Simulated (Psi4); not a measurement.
**SOF2 (SMILES O=S(F)F) at CAM-B3LYP/aug-cc-pVDZ**

Aim: the vertical singlet–triplet gap of SOF2 at CAM-B3LYP/aug-cc-pVDZ, from 2 runs. 

The calculation is run with Psi4 1.11.

1 further run of the same task is left out (set aside as unsound or not needed).

**What is known from experiment.**

Rotational spectroscopy of the gas gives, in the A-reduction, $A = 8614.8$ MHz, $B = 8356.95$ MHz and $C = 4952.94$ MHz, as compiled in a reference work [4]. These constants include vibrational averaging, which usually leaves them a few tenths of a percent below those of the static equilibrium structure. That difference far exceeds the last digits quoted, so a calculation without vibrational corrections should not be judged by them.

The molecule is pyramidal, with sulfur at the apex. Compiled bond lengths are $141.2$ pm for S–O [1] and $1.585 \pm 0.005$ Å for S–F [2]. The F–S–O angle is $106.8^\circ$ [1] and the F–S–F angle $92.8 \pm 1^\circ$ [2]. A rigid molecule built from these four values, with the most abundant isotopes, reproduces the three rotational constants to roughly $0.1\,\%$. This shows that the figures are mutually consistent, but not that they are independent.

The total dipole moment is $1.63$ D, also a compiled value [3]. By symmetry it lies in the mirror plane that contains the S–O bond.

The F 1s binding energy depends most on an outside calibration. Gas-phase photoelectron spectroscopy with Mg K$\alpha$ radiation puts it at $693.6$ eV, on a scale where F 1s of CHF$_3$ lies at $694.4$ eV [5]. Any revision of that reference moves the value equally. A Hartree–Fock orbital energy omits the relaxation around the core hole and so overestimates the binding energy.

Sources

[1] a printed reference work, on bond angles and electron pair repulsion in molecules
[2] a printed reference work, on bond lengths and angles of inorganic molecules
[3] a printed reference work, on dielectric and dipole properties of inorganic substances
[4] a printed reference work, on rotational and centrifugal distortion constants of asymmetric rotors
[5] a printed reference work, on fluorine core-level binding energies from photoelectron spectroscopy

This is context; the session makes no direct comparison.

## (1) The structure to begin with

The species is SOF2 (4 atoms), meant as a singlet with charge 0. As SMILES, `O=S(F)F`. The shape is that of a PBE0-D4/def2-TZVP optimisation.

Bond lengths: O1–S2 1.419 Å, S2–F3 1.588 Å, S2–F4 1.588 Å. Angles: O1–S2–F3 106.5°, O1–S2–F4 106.4°, F3–S2–F4 93.0°.

## (2) A single-point energy at CAM-B3LYP/aug-cc-pVDZ

File f2os.inp:

```
memory 1600 MB

molecule {
  0 1
  O      0.932400     0.066600    -1.017800
  S     -0.151300    -0.426200    -0.245700
  F     -1.124400     0.804200     0.000400
  F      0.343300    -0.444600     1.263100
  symmetry c1
  no_reorient
  no_com
}

set {
  basis aug-cc-pVDZ
  puream true
  e_convergence 1e-09
  d_convergence 1e-08
  scf_type pk
  dft_radial_points 99
  dft_spherical_points 590
}

e_tot, wfn = energy('cam-b3lyp', return_wfn=True)
oeprop(wfn, 'DIPOLE', 'LOWDIN_CHARGES', 'MULLIKEN_CHARGES')
```

Started as:

```console
$ psi4 -i f2os.inp -o f2os.out -n 1
```

f2os.out:

```text
[...]
  Running in c1 symmetry.
[...]
  Nuclear repulsion =  193.929517133174812
[...]
  Multiplicity = 1
[...]
  Nalpha       = 21
  Nbeta        = 21
[...]
    Number of basis functions: 96
[...]
   @RKS iter   1:  -672.82126524906994    2.27330e-01   7.99597e-03 ADIIS/DIIS
[...]
   @RKS iter  12:  -673.03894673515038   -3.29692e-12   6.28053e-09 DIIS
[...]
    Orbital Energies [Eh]
    ---------------------
    Doubly Occupied:
       1A    -89.229124     2A    -24.845410     3A    -24.845397
       4A    -19.278325     5A     -8.263708     6A     -6.229289
       7A     -6.228584     8A     -6.219611     9A     -1.400131
      10A     -1.337114    11A     -1.205375    12A     -0.821345
      13A     -0.685058    14A     -0.650175    15A     -0.620364
      16A     -0.570608    17A     -0.561920    18A     -0.535687
      19A     -0.492515    20A     -0.462248    21A     -0.411705
[...]
  @RKS Final Energy:  -673.03894673515038
   => Energetics <=
    Nuclear Repulsion Energy =            193.9295171331748122
    One-Electron Energy =               -1315.4133944398645326
    Two-Electron Energy =                 490.0835360262304903
    DFT Exchange-Correlation Energy =     -41.6386054546911382
    Empirical Dispersion Energy =           0.0000000000000000
    VV10 Nonlocal Energy =                  0.0000000000000000
    Total Energy =                       -673.0389467351503754
[...]
 Multipole Moments:
 ------------------------------------------------------------------------------------
     Multipole            Electronic (a.u.)      Nuclear  (a.u.)        Total (a.u.)
 ------------------------------------------------------------------------------------
 L = 1.  Multiply by 2.5417464519 to convert [e a0] to [Debye]
 Dipole X            :          3.3039410           -3.7633896           -0.4594486
 Dipole Y            :          5.2268195           -5.7636647           -0.5368452
 Dipole Z            :          1.3296802           -1.3267767            0.0029035
 Magnitude           :                                                    0.7066146
[...]
  Mulliken Charges: (a.u.)
   Center  Symbol    Alpha    Beta     Spin     Total
       1     O     4.28072  4.28072  0.00000 -0.56145
       2     S     7.28599  7.28599  0.00000  1.42801
       3     F     4.71664  4.71664  0.00000 -0.43328
       4     F     4.71664  4.71664  0.00000 -0.43328
   Total alpha = 21.00000, Total beta = 21.00000, Total charge =  0.00000
  Lowdin Charges: (a.u.)
   Center  Symbol    Alpha    Beta     Spin     Total
       1     O     4.20584  4.20584  0.00000 -0.41168
       2     S     7.55204  7.55204  0.00000  0.89593
[...]
```

Run time: 20 s. Hardware: 1 thread of Intel Xeon Platinum 8488C (Sapphire Rapids), shared host; peak memory 0.84 GiB.

## (3) The triplet at the same level

File calc.inp:

```
memory 1600 MB

molecule {
  0 3
  O
  S 1 1.418942
  F 2 1.587883 1 106.45498
  F 2 1.587906 1 106.44924 3 -98.30188
  symmetry c1
  no_reorient
  no_com
}

set basis aug-cc-pVDZ
set reference uks
set puream true
set e_convergence 1e-09
set d_convergence 1e-08
set scf_type pk
set dft_radial_points 99
set dft_spherical_points 590
set maxiter 100

e, wfn = energy("cam-b3lyp", return_wfn=True)
oeprop(wfn, "MAYER_INDICES", "QUADRUPOLE", "WIBERG_LOWDIN_INDICES", title="CAM-B3LYP")
```

Started as:

```console
$ psi4 calc.inp calc.out -n 1
```

calc.out:

```text
[...]
  Running in c1 symmetry.
[...]
  Nuclear repulsion =  193.929513181049799
[...]
  Multiplicity = 3
[...]
  Nalpha       = 22
  Nbeta        = 20
[...]
    Number of basis functions: 96
[...]
   @UKS iter   1:  -672.62831621266935    4.20279e-01   7.52145e-03 ADIIS/DIIS
[...]
   @UKS iter  16:  -672.83471072953114   -6.70752e-12   8.07444e-09 DIIS
[...]
   @S^2 Observed:                2.011798072E+00
[...]
    Orbital Energies [Eh]
    ---------------------
    Alpha Occupied:
       1A    -89.206342     2A    -24.848637     3A    -24.848618
       4A    -19.325786     5A     -8.246555     6A     -6.211842
       7A     -6.208727     8A     -6.208582     9A     -1.407816
      10A     -1.344385    11A     -1.242125    12A     -0.842337
      13A     -0.700792    14A     -0.670900    15A     -0.641838
      16A     -0.588495    17A     -0.571840    18A     -0.538942
      19A     -0.521988    20A     -0.500170    21A     -0.470887
      22A     -0.207363
    Alpha Virtual:
      23A      0.013989    24A      0.047415    25A      0.049379
[...]
  @UKS Final Energy:  -672.83471072953114
   => Energetics <=
    Nuclear Repulsion Energy =            193.9295131810497992
    One-Electron Energy =               -1315.1876083669922082
    Two-Electron Energy =                 490.0701160757017192
    DFT Exchange-Correlation Energy =     -41.6467316192904065
    Empirical Dispersion Energy =           0.0000000000000000
    VV10 Nonlocal Energy =                  0.0000000000000000
    Total Energy =                       -672.8347107295312526
[...]
 Multipole Moments:
 ------------------------------------------------------------------------------------
     Multipole            Electronic (a.u.)      Nuclear  (a.u.)        Total (a.u.)
 ------------------------------------------------------------------------------------
 L = 1.  Multiply by 2.5417464519 to convert [e a0] to [Debye]
 Dipole X            :         -0.6216475            0.8036247            0.1819771
 Dipole Y            :         -0.5375131            0.6948361            0.1573230
 Dipole Z            :          1.2857029           -0.9763481            0.3093547
 Magnitude           :                                                    0.3918757
 L = 2.  Multiply by 1.3450342976 to convert [e a0^2] to [Debye ang]
 Quadrupole XX       :        -78.5832722           57.3617615          -21.2215107
 Quadrupole XY       :         25.0861700          -24.1594118            0.9267582
[...]
```

Run time: 33 s. Hardware: 1 thread of Intel Xeon Platinum 8488C (Sapphire Rapids), shared host; peak memory 0.84 GiB.

## (4) Summary of results

Level: CAM-B3LYP/aug-cc-pVDZ.

| quantity | value |
| --- | --- |
| singlet: total energy | -673.03895 Eh |
| singlet: dipole moment | 1.80 D |
| singlet: HOMO energy | -11.20 eV |
| singlet: LUMO energy | -0.26 eV |
| singlet: HOMO–LUMO gap | 10.94 eV |
| triplet: total energy | -672.83471 Eh |
| triplet: dipole moment | 1.00 D |
| triplet: HOMO energy (highest over α and β) | -5.64 eV |
| triplet: ⟨S²⟩ | 2.012 |
| vertical energy of the triplet above the singlet | 5.558 eV |

At this shape the triplet lies 5.56 eV (128 kcal/mol) above the singlet.
